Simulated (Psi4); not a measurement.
# SiF2 (SMILES F[Si]F) at HF/cc-pVTZ

Aim: the vertical singlet–triplet gap of SiF2 at HF/cc-pVTZ, from 2 runs. 

Program for the calculation: Psi4 1.11.

**Experimental background.**

The species is the free difluorosilylene molecule, with a singlet ground state, X ¹A₁. All values are taken from reference works.

Geometry offers the most direct comparison. Microwave spectroscopy gives an equilibrium Si–F distance of 1.590 Å and an equilibrium F–Si–F angle of 100.8° [5], which correspond to the minimum of a calculated potential surface. The effective r₀ angle is 101.0° [4]. The rotational constants A₀ = 1.021, B₀ = 0.294 and C₀ = 0.228 cm⁻¹ [4] belong to the ground vibrational level, so constants computed from a static geometry differ from them by vibrational averaging.

For the gas, the symmetric stretch is given as 853 cm⁻¹ and the bend as 344 cm⁻¹ [3]. A second compilation puts the bend at 345 cm⁻¹, listed with matrix data but possibly from gas-phase work, and the symmetric and antisymmetric stretches of the matrix-isolated molecule at 851.5 and 864.6 cm⁻¹ [2]. These are observed fundamentals. Harmonic frequencies should lie above them, by roughly 10 cm⁻¹ for the stretches and less for the bend. The matrix values also contain a shift due to the host, which a calculation on the free molecule leaves out.

The electric dipole moment of the singlet is 1.23 ± 0.02 D [1].

Two excited states have r₀ structures from electronic spectroscopy. The triplet ³B₁ has a bond length of 1.586 Å and an angle of 113.1°, and the singlet ¹B₁ has 1.601 Å and 115.9° [3]. The origin T₀₀ of the triplet lies 26319.478 cm⁻¹ above the ground state [3]. It connects the lowest vibrational levels of the two states, so its counterpart is the adiabatic energy difference corrected for the change in zero-point energy, not the vertical excitation energy. The singlet A ¹B₁ is excited from the ground state at 225 nm in laser-induced fluorescence on fluorine-containing plasmas [6]. That wavelength marks a vibronic transition and is likewise no measure of the vertical energy.

The enthalpy of formation is much less settled. The values for the gas are −638 ± 6 kJ/mol at 298 K [9], −619 ± 17 kJ/mol from tensimetric work [7], −587.85 kJ/mol [8] and −582 kJ/mol from transpiration measurements [7]. The first two agree within their uncertainties. The last two are older values and carry less weight. With 56 kJ/mol between the extremes, the set can expose a gross error in a computed enthalpy but cannot rank good methods.

The first ionisation energy of 11.29 ± 0.1 eV, from retarding-potential-difference electron impact [10], is an old threshold. Later values are lower, near 10.8 eV, and it is a poor target for calculation.

Sources

[1] a printed reference work, on gas-phase electric dipole moments of inorganic molecules
[2] a printed reference work, on vibrational frequencies of triatomic metal halides
[3] a printed reference work, on spectroscopy of triatomic heavy carbene analogs
[4] a printed reference work, on rotational constants and geometry of small molecules
[5] a printed reference work, on gas-phase molecular structures of inorganic molecules
[6] a printed reference work, on laser-induced fluorescence detection of plasma species
[7] a printed reference work, on structures and heats of formation of silylenes
[8] a printed reference work, on thermochemical and exergy tables of inorganic chemicals
[9] a printed reference work, on enthalpies of formation of free radicals
[10] a printed reference work, on ionization and appearance potentials of silicon compounds

This is context; the session makes no direct comparison.

## Step 1: The system as given

SiF2 has 3 atoms, charge 0, and is taken as a singlet. As SMILES, `F[Si]F`. Geometry: relaxed at GFN2-xTB.

Bond lengths: Si1–F2 1.617 Å, Si1–F3 1.616 Å. Angles: F2–Si1–F3 92.6°.

## Step 2: A single-point energy at HF/cc-pVTZ

The input, f2si.in:

```
memory 1600 MB

molecule {
  0 1
  Si
  F 1 1.617443
  F 1 1.615613 2 92.55524
  symmetry c1
  no_reorient
  no_com
}

set basis cc-pVTZ
set reference rhf
set puream true
set e_convergence 1e-09
set d_convergence 1e-08
set scf_type pk

e_tot, wfn = energy('scf', return_wfn=True)
oeprop(wfn, 'LOWDIN_CHARGES', 'MAYER_INDICES', 'WIBERG_LOWDIN_INDICES', title='SCF')
```

Run with:

```
psi4 -i f2si.in -o f2si.out -n 1
```

f2si.out:

```text
[...]
  Running in c1 symmetry.
[...]
  Nuclear repulsion =  100.838229207777900
[...]
  Multiplicity = 1
[...]
  Nalpha       = 16
  Nbeta        = 16
[...]
    Number of basis functions: 94
[...]
   @RHF iter   1:  -487.93338415623111   -9.15283e-01   4.63116e-03 ADIIS/DIIS
[...]
   @RHF iter  10:  -487.99527344321791   -7.16227e-12   5.62304e-09 DIIS
[...]
    Orbital Energies [Eh]
    ---------------------
    Doubly Occupied:
       1A    -68.872111     2A    -26.291700     3A    -26.291169
       4A     -6.210422     5A     -4.312611     6A     -4.312307
       7A     -4.311317     8A     -1.605764     9A     -1.576067
      10A     -0.787480    11A     -0.707363    12A     -0.693296
      13A     -0.677217    14A     -0.642583    15A     -0.625046
      16A     -0.416140
[...]
  @RHF Final Energy:  -487.99527344321791
   => Energetics <=
    Nuclear Repulsion Energy =            100.8382292077778999
    One-Electron Energy =                -881.0018173164696691
    Two-Electron Energy =                 292.1683146654738721
    Total Energy =                       -487.9952734432179113
[...]
 Multipole Moments:
 ------------------------------------------------------------------------------------
     Multipole            Electronic (a.u.)      Nuclear  (a.u.)        Total (a.u.)
 ------------------------------------------------------------------------------------
 L = 1.  Multiply by 2.5417464519 to convert [e a0] to [Debye]
 Dipole X            :         -0.1577843            0.6558006            0.4980163
 Dipole Y            :         -0.1469620            0.6279305            0.4809685
 Dipole Z            :         -0.0000000            0.0000000           -0.0000000
 Magnitude           :                                                    0.6923517
[...]
```

Wall time 4.2 s (1 thread of Intel Xeon 6975P-C (Granite Rapids), shared host); peak memory 0.52 GiB.

## Step 3: The triplet: energy and forces at UHF/cc-pVTZ

The input, f2si.json:

```json
{
  "schema_name": "qcschema_input",
  "schema_version": 1,
  "molecule": {
    "schema_name": "qcschema_molecule",
    "schema_version": 2,
    "symbols": ["Si", "F", "F"],
    "geometry": [0.00797464, -0.0145131, -1.40748691, 2.20328838, -0.03276785, 0.71915417, -2.21126302, 0.04728095, 0.68831384],
    "molecular_charge": 0,
    "molecular_multiplicity": 3,
    "fix_symmetry": "c1",
    "fix_com": true,
    "fix_orientation": true
  },
  "driver": "gradient",
  "model": {
    "method": "hf",
    "basis": "cc-pVTZ"
  },
  "keywords": {
    "reference": "uhf",
    "puream": true,
    "e_convergence": 1e-09,
    "d_convergence": 1e-08,
    "scf_type": "pk",
    "maxiter": 200,
    "scf_properties": ["QUADRUPOLE", "DIPOLE", "MULLIKEN_CHARGES"]
  }
}
```

Run with:

```
psi4 --qcschema f2si.json -n 1 --memory 1600MB
```

stdout:

```text
[...]
  Running in c1 symmetry.
[...]
  Nuclear repulsion =  100.838229405803773
[...]
  Multiplicity = 3
[...]
  Nalpha       = 17
  Nbeta        = 15
[...]
    Number of basis functions: 94
[...]
   @UHF iter   1:  -487.81499974561393   -7.96898e-01   4.82117e-03 ADIIS/DIIS
[...]
   @UHF iter  13:  -487.90321386993656   -3.12639e-12   5.33841e-09 DIIS
[...]
   @S^2 Observed:                2.002576544E+00
[...]
    Orbital Energies [Eh]
    ---------------------
    Alpha Occupied:
       1A    -68.899655     2A    -26.296028     3A    -26.295610
       4A     -6.239902     5A     -4.352229     6A     -4.345162
       7A     -4.340381     8A     -1.612850     9A     -1.583684
      10A     -0.806758    11A     -0.713736    12A     -0.701824
      13A     -0.698322    14A     -0.663202    15A     -0.627682
      16A     -0.537289    17A     -0.315977
    Alpha Virtual:
      18A      0.081823    19A      0.139266    20A      0.262283
      21A      0.318215    22A      0.353732    23A      0.365410
      24A      0.370801    25A      0.379522    26A      0.454325
[...]
  @UHF Final Energy:  -487.90321386993656
   => Energetics <=
    Nuclear Repulsion Energy =            100.8382294058037729
    One-Electron Energy =                -880.5927105058292454
    Two-Electron Energy =                 291.8512672300889221
    Total Energy =                       -487.9032138699365646
  UHF NO Occupations:
  HONO-2 :   15  A 1.9993932
  HONO-1 :   16  A 1.0000000
[...]
 Multipole Moments:
 ------------------------------------------------------------------------------------
     Multipole            Electronic (a.u.)      Nuclear  (a.u.)        Total (a.u.)
 ------------------------------------------------------------------------------------
 L = 1.  Multiply by 2.5417464519 to convert [e a0] to [Debye]
 Dipole X            :         -0.0359667            0.0398732            0.0039065
 Dipole Y            :          0.0612697           -0.0725655           -0.0112958
 Dipole Z            :          5.9380388           -7.0376047           -1.0995658
 Magnitude           :                                                    1.0996308
 L = 2.  Multiply by 1.3450342976 to convert [e a0^2] to [Debye ang]
 Quadrupole XX       :       -105.7505356           87.6983648          -18.0521708
 Quadrupole XY       :          1.6163546           -1.5923491            0.0240055
[...]
  Mulliken Charges: (a.u.)
   Center  Symbol    Alpha    Beta     Spin     Total
       1    SI     7.58067  5.70645  1.87422  0.71288
       2     F     4.71000  4.64704  0.06297 -0.35704
       3     F     4.70933  4.64651  0.06282 -0.35584
   Total alpha = 17.00000, Total beta = 15.00000, Total charge =  0.00000
[...]
  -Total Gradient:
     Atom            X                  Y                   Z
    ------   -----------------  -----------------  -----------------
       1       -0.000357841345    -0.000650794753    -0.064389916355
       2       -0.004953251245     0.000421986820     0.032504714150
       3        0.005311092590     0.000228807933     0.031885202204
[...]
```

The result, in JSON:

```text
{
 "driver": "gradient",
 "model": {
  "method": "hf",
  "basis": "cc-pVTZ"
 },
 "success": true,
 "return_result": [-0.0003578413446099467, -0.0006507947532762388, -0.06438991635458635, -0.0049532512453440425, 0.0004219868199347892, 0.03250471415036471, 0.005311092590252309, 0.00022880793331035015, 0.031885202204325835],
 "properties": {
  "calcinfo_nbasis": 94,
  "calcinfo_nmo": 94,
  "calcinfo_nalpha": 17,
  "calcinfo_nbeta": 15,
  "calcinfo_natom": 3,
  "nuclear_repulsion_energy": 100.83822940580377,
  "return_energy": -487.90321386993656,
  "return_gradient": [-0.0003578413446099467, -0.0006507947532762388, -0.06438991635458635, -0.0049532512453440425, 0.0004219868199347892, 0.03250471415036471, 0.005311092590252309, 0.00022880793331035015, 0.031885202204325835],
  "scf_one_electron_energy": -880.5927105058292,
  "scf_two_electron_energy": 291.8512672300889,
  "scf_dipole_moment": [0.003906495883639671, -0.01129576816836568, -1.0995658057234454],
  "scf_total_energy": -487.90321386993656,
  "scf_total_gradient": [-0.0003578413446099467, -0.0006507947532762388, -0.06438991635458635, -0.0049532512453440425, 0.0004219868199347892, 0.03250471415036471, 0.005311092590252309, 0.00022880793331035015, 0.031885202204325835],
  "scf_iterations": 13
 }
}
```

Wall time 12 s (1 thread of Intel Xeon 6975P-C (Granite Rapids), shared host); peak memory 0.53 GiB.

## Step 4: Outcome

At HF/cc-pVTZ:

| quantity | value |
| --- | --- |
| singlet: total energy | -487.99527 Eh |
| singlet: dipole moment | 1.76 D |
| singlet: HOMO energy | -11.32 eV |
| singlet: LUMO energy | 0.95 eV |
| singlet: HOMO–LUMO gap | 12.28 eV |
| triplet: total energy | -487.90321 Eh |
| triplet: dipole moment | 2.79 D |
| triplet: HOMO energy (highest over α and β) | -8.60 eV |
| triplet: LUMO energy (lowest over α and β) | -1.08 eV |
| triplet: ⟨S²⟩ | 2.003 |
| triplet: largest force on an atom | 3.311 eV/Å |
| vertical energy of the triplet above the singlet | 2.505 eV |

In words: At this shape the triplet lies 2.51 eV (242 kJ/mol) above the singlet.
